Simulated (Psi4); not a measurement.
# C2F4 (SMILES FC(F)=C(F)F) at M06-L/6-31G(d) (spherical functions)

Aim: the vertical ionisation energy of C2F4 at M06-L/6-31G* (spherical functions), from 2 runs. 

Program for the calculation: Psi4 1.11.

**Experimental background.**

Tetrafluoroethylene, C₂F₄: measured energies and geometry of the free molecule

These values for gaseous C₂F₄ come from reference works. Dissociative photoionization gives 0 K onsets of 13.717 ± 0.007 eV for CF₃⁺ + CF, 13.740 ± 0.01 eV for CF⁺ + CF₃ and 14.16 ± 0.04 eV for CF₂⁺ + CF₂ [1]. The first two channels differ only in which fragment carries the charge, so their separation of 0.023 eV is the difference between the ionization energies of CF and CF₃. The 0 K onset for CF⁺ + CF₂ + F is 17.39 ± 0.06 eV [1]. It lies 3.65 eV above that for CF⁺ + CF₃, which corresponds to the energy needed to remove F from CF₃. Loss of F from excited states, giving C₂F₃⁺, sets in at 15.88 ± 0.03 eV [1]; this onset is better taken as an upper limit to the ground-state reaction energy than as that energy itself.

The first ionization potential is 10.12 eV [2], close to the well-known adiabatic value. A vertical energy calculated at the neutral geometry lies higher, because the C=C bond lengthens on ionization.

The C–F bond length from gas electron diffraction is 1.319 Å [5]. The F–C–F angle is given as 112.4° [4] and as 114° [3]; the latter is an older, rounded value, and the former is preferred.

The compiled formation enthalpies are doubtful. They are −155.5 kcal/mol at 298.15 K and −154.68 kcal/mol at 0 K [7], and −650.6 kJ/mol [6], which is the 298.15 K value in other units and not independent support. All are old and not negative enough: the usual room-temperature value is now about −675 kJ/mol.

Sources

[1] a printed reference work, on dissociative photoionization thermochemistry of fluorinated ethenes
[2] a printed reference work, on ionization potentials of molecular species
[3] a printed reference work, on bond angles and electron pair repulsion in molecules
[4] a printed reference work, on molecular geometry and bond angles from electron pair domains
[5] a printed reference work, on gas-phase molecular structures of organic and organometallic molecules
[6] a printed reference work, on thermochemistry of gases and solids in plasma processing
[7] a printed reference work, on thermochemical properties of small carbon compounds

This is context; the session makes no direct comparison.

### 1 The system as given

C2F4 has 6 atoms, charge 0, and is taken as a singlet. As SMILES, `FC(F)=C(F)F`. Geometry: relaxed at PBE0-D4/def2-TZVP.

Bond lengths: F1–C2 1.310 Å, C2–F3 1.310 Å, C2–C4 1.320 Å, C4–F5 1.310 Å, C4–F6 1.310 Å. Angles: F1–C2–F3 113.3°, F1–C2–C4 123.4°, F3–C2–C4 123.4°, C2–C4–F5 123.4°, C2–C4–F6 123.4°, F5–C4–F6 113.3°.

### 2 The energy at M06-L/6-31G(d) (spherical functions)

Input file calc.inp:

```
memory 1600 MB

molecule system {
  0 1
  F      1.169200    -1.134500    -0.708000
  C      0.202500    -0.640200     0.025700
  F     -0.337500    -1.520600     0.832300
  C     -0.188400     0.618800    -0.041100
  F      0.351500     1.499300    -0.847600
  F     -1.155200     1.113100     0.692600
  units angstrom
  symmetry c1
  no_reorient
  no_com
}

set {
  basis 6-31G*
  puream true
  e_convergence 1e-09
  d_convergence 1e-08
  scf_type pk
  dft_radial_points 99
  dft_spherical_points 590
}

energy_value, wavefunction = energy('m06-l', return_wfn=True)
oeprop(wavefunction, 'QUADRUPOLE', 'DIPOLE', 'LOWDIN_CHARGES', title='M06-L')
print_variables()
```

Run with:

```sh
$ psi4 calc.inp calc.out -n 1
```

calc.out:

```text
[...]
  Running in c1 symmetry.
[...]
  Nuclear repulsion =  245.555220689731556
[...]
  Multiplicity = 1
[...]
  Nalpha       = 24
  Nbeta        = 24
[...]
    Number of basis functions: 84
[...]
   @RKS iter   1:  -475.39836350173448   -5.79637e-02   4.61623e-03 DIIS/ADIIS
[...]
   @RKS iter  11:  -475.44860505449986   -1.30740e-12   1.39389e-09 DIIS
[...]
    Orbital Energies [Eh]
    ---------------------
    Doubly Occupied:
       1A    -24.565100     2A    -24.565053     3A    -24.565047
       4A    -24.565025     5A    -10.231875     6A    -10.231130
       7A     -1.285453     8A     -1.272832     9A     -1.231456
      10A     -1.222131    11A     -0.765222    12A     -0.621617
      13A     -0.572885    14A     -0.569386    15A     -0.526894
      16A     -0.508515    17A     -0.464007    18A     -0.436124
      19A     -0.411509    20A     -0.407082    21A     -0.402476
      22A     -0.399434    23A     -0.384590    24A     -0.215182
[...]
  @RKS Final Energy:  -475.44860505449986
   => Energetics <=
    Nuclear Repulsion Energy =            245.5552206897315557
    One-Electron Energy =               -1147.2275890738815178
    Two-Electron Energy =                 478.9532069492834125
    DFT Exchange-Correlation Energy =     -52.7294436196333010
    Empirical Dispersion Energy =           0.0000000000000000
    VV10 Nonlocal Energy =                  0.0000000000000000
    Total Energy =                       -475.4486050544998648
[...]
 Multipole Moments:
 ------------------------------------------------------------------------------------
     Multipole            Electronic (a.u.)      Nuclear  (a.u.)        Total (a.u.)
 ------------------------------------------------------------------------------------
 L = 1.  Multiply by 2.5417464519 to convert [e a0] to [Debye]
 Dipole X            :         -0.6359101            0.6360818            0.0001717
 Dipole Y            :          0.9687801           -0.9688626           -0.0000825
 Dipole Z            :          0.6966158           -0.6967420           -0.0001262
 Magnitude           :                                                    0.0002285
 L = 2.  Multiply by 1.3450342976 to convert [e a0^2] to [Debye ang]
 Quadrupole XX       :       -118.2472289           96.0965421          -22.1506868
 Quadrupole XY       :         56.1050348          -55.8024273            0.3026075
[...]
```

Wall time 16 s (1 thread of Intel Xeon 6975P-C (Granite Rapids), shared host); peak memory 0.87 GiB.

### 3 The doublet cation

Input file input.json:

```json
{
  "schema_name": "qcschema_input",
  "schema_version": 1,
  "molecule": {
    "schema_name": "qcschema_molecule",
    "schema_version": 2,
    "symbols": ["F", "C", "F", "C", "F", "F"],
    "geometry": [2.20946778, -2.14389429, -1.3379261, 0.38266954, -1.20980266, 0.04856596, -0.63778257, -2.87351755, 1.57281905, -0.3560244, 1.16936253, -0.07766774, 0.66423873, 2.83326638, -1.60173186, -2.18301162, 2.10345415, 1.30882431],
    "molecular_charge": 1,
    "molecular_multiplicity": 2,
    "fix_symmetry": "c1"
  },
  "driver": "energy",
  "model": {
    "method": "m06-l",
    "basis": "6-31G*"
  },
  "keywords": {
    "reference": "uks",
    "puream": true,
    "e_convergence": 1e-09,
    "d_convergence": 1e-08,
    "scf_type": "pk",
    "dft_radial_points": 99,
    "dft_spherical_points": 590,
    "maxiter": 100,
    "scf_properties": ["WIBERG_LOWDIN_INDICES", "QUADRUPOLE", "LOWDIN_CHARGES"]
  }
}
```

Run with:

```sh
$ psi4 --qcschema input.json -n 1 --memory 1600MB
```

stdout:

```text
[...]
  Running in c1 symmetry.
[...]
  Nuclear repulsion =  245.555220822946922
[...]
  Multiplicity = 2
[...]
  Nalpha       = 24
  Nbeta        = 23
[...]
    Number of basis functions: 84
[...]
   @UKS iter   1:  -475.06569591948602    2.74704e-01   3.43510e-03 DIIS/ADIIS
[...]
   @UKS iter  12:  -475.09058442351534   -6.70752e-12   3.81267e-09 DIIS
[...]
   @S^2 Observed:                7.514332364E-01
[...]
    Orbital Energies [Eh]
    ---------------------
    Alpha Occupied:
       1A    -24.873702     2A    -24.873655     3A    -24.873648
       4A    -24.873626     5A    -10.585344     6A    -10.584621
       7A     -1.586463     8A     -1.571559     9A     -1.529276
      10A     -1.519133    11A     -1.108450    12A     -0.914631
      13A     -0.871324    14A     -0.866301    15A     -0.821291
      16A     -0.818454    17A     -0.764070    18A     -0.722089
      19A     -0.706827    20A     -0.702532    21A     -0.693230
      22A     -0.687728    23A     -0.670489    24A     -0.545593
    Alpha Virtual:
      25A     -0.316126    26A     -0.258495    27A     -0.195086
[...]
  @UKS Final Energy:  -475.09058442351534
   => Energetics <=
    Nuclear Repulsion Energy =            245.5552208229469215
    One-Electron Energy =               -1132.8945235097935438
    Two-Electron Energy =                 464.4815461527213643
    DFT Exchange-Correlation Energy =     -52.2328278893901086
    Empirical Dispersion Energy =           0.0000000000000000
    VV10 Nonlocal Energy =                  0.0000000000000000
    Total Energy =                       -475.0905844235153381
[...]
 Multipole Moments:
 ------------------------------------------------------------------------------------
     Multipole            Electronic (a.u.)      Nuclear  (a.u.)        Total (a.u.)
 ------------------------------------------------------------------------------------
 L = 1.  Multiply by 2.5417464519 to convert [e a0] to [Debye]
 Dipole X            :          0.0001380            0.0000453            0.0001833
 Dipole Y            :         -0.0000644           -0.0000226           -0.0000870
 Dipole Z            :         -0.0001002           -0.0000226           -0.0001228
 Magnitude           :                                                    0.0002371
 L = 2.  Multiply by 1.3450342976 to convert [e a0^2] to [Debye ang]
 Quadrupole XX       :       -114.8990426           96.0881126          -18.8109300
 Quadrupole XY       :         55.1948674          -55.7895881           -0.5947207
[...]
```

The result, in JSON:

```text
{
 "driver": "energy",
 "model": {
  "method": "m06-l",
  "basis": "6-31G*"
 },
 "success": true,
 "return_result": -475.09058442351534,
 "properties": {
  "calcinfo_nbasis": 84,
  "calcinfo_nmo": 84,
  "calcinfo_nalpha": 24,
  "calcinfo_nbeta": 23,
  "calcinfo_natom": 6,
  "nuclear_repulsion_energy": 245.55522082294692,
  "return_energy": -475.09058442351534,
  "scf_one_electron_energy": -1132.8945235097935,
  "scf_two_electron_energy": 464.48154615272136,
  "scf_xc_energy": -52.23282788939011,
  "scf_dipole_moment": [0.0001832547053286504, -8.702259847448435e-05, -0.00012281277465553408],
  "scf_total_energy": -475.09058442351534,
  "scf_iterations": 12
 }
}
```

It took 24 s on 1 thread of Intel Xeon 6975P-C (Granite Rapids), shared host; peak memory 0.88 GiB.

### 4 Outcome

Level: M06-L/6-31G* (spherical functions).

```
                                          quantity          value
                        singlet C2F4: total energy  -475.44861 Eh
                       singlet C2F4: dipole moment         0.00 D
                         singlet C2F4: HOMO energy       -5.86 eV
                         singlet C2F4: LUMO energy        0.55 eV
                       singlet C2F4: HOMO–LUMO gap        6.40 eV
                      doublet cation: total energy  -475.09058 Eh
doublet cation: HOMO energy (highest over α and β)      -14.85 eV
 doublet cation: LUMO energy (lowest over α and β)      -13.65 eV
                              doublet cation: ⟨S²⟩          0.751
vertical ionisation energy (to the doublet cation)       9.742 eV
```

The vertical ionisation energy comes to 9.74 eV (940 kJ/mol). −ε(HOMO) before ionisation, 5.86 eV, is 3.89 eV below this ionisation energy.
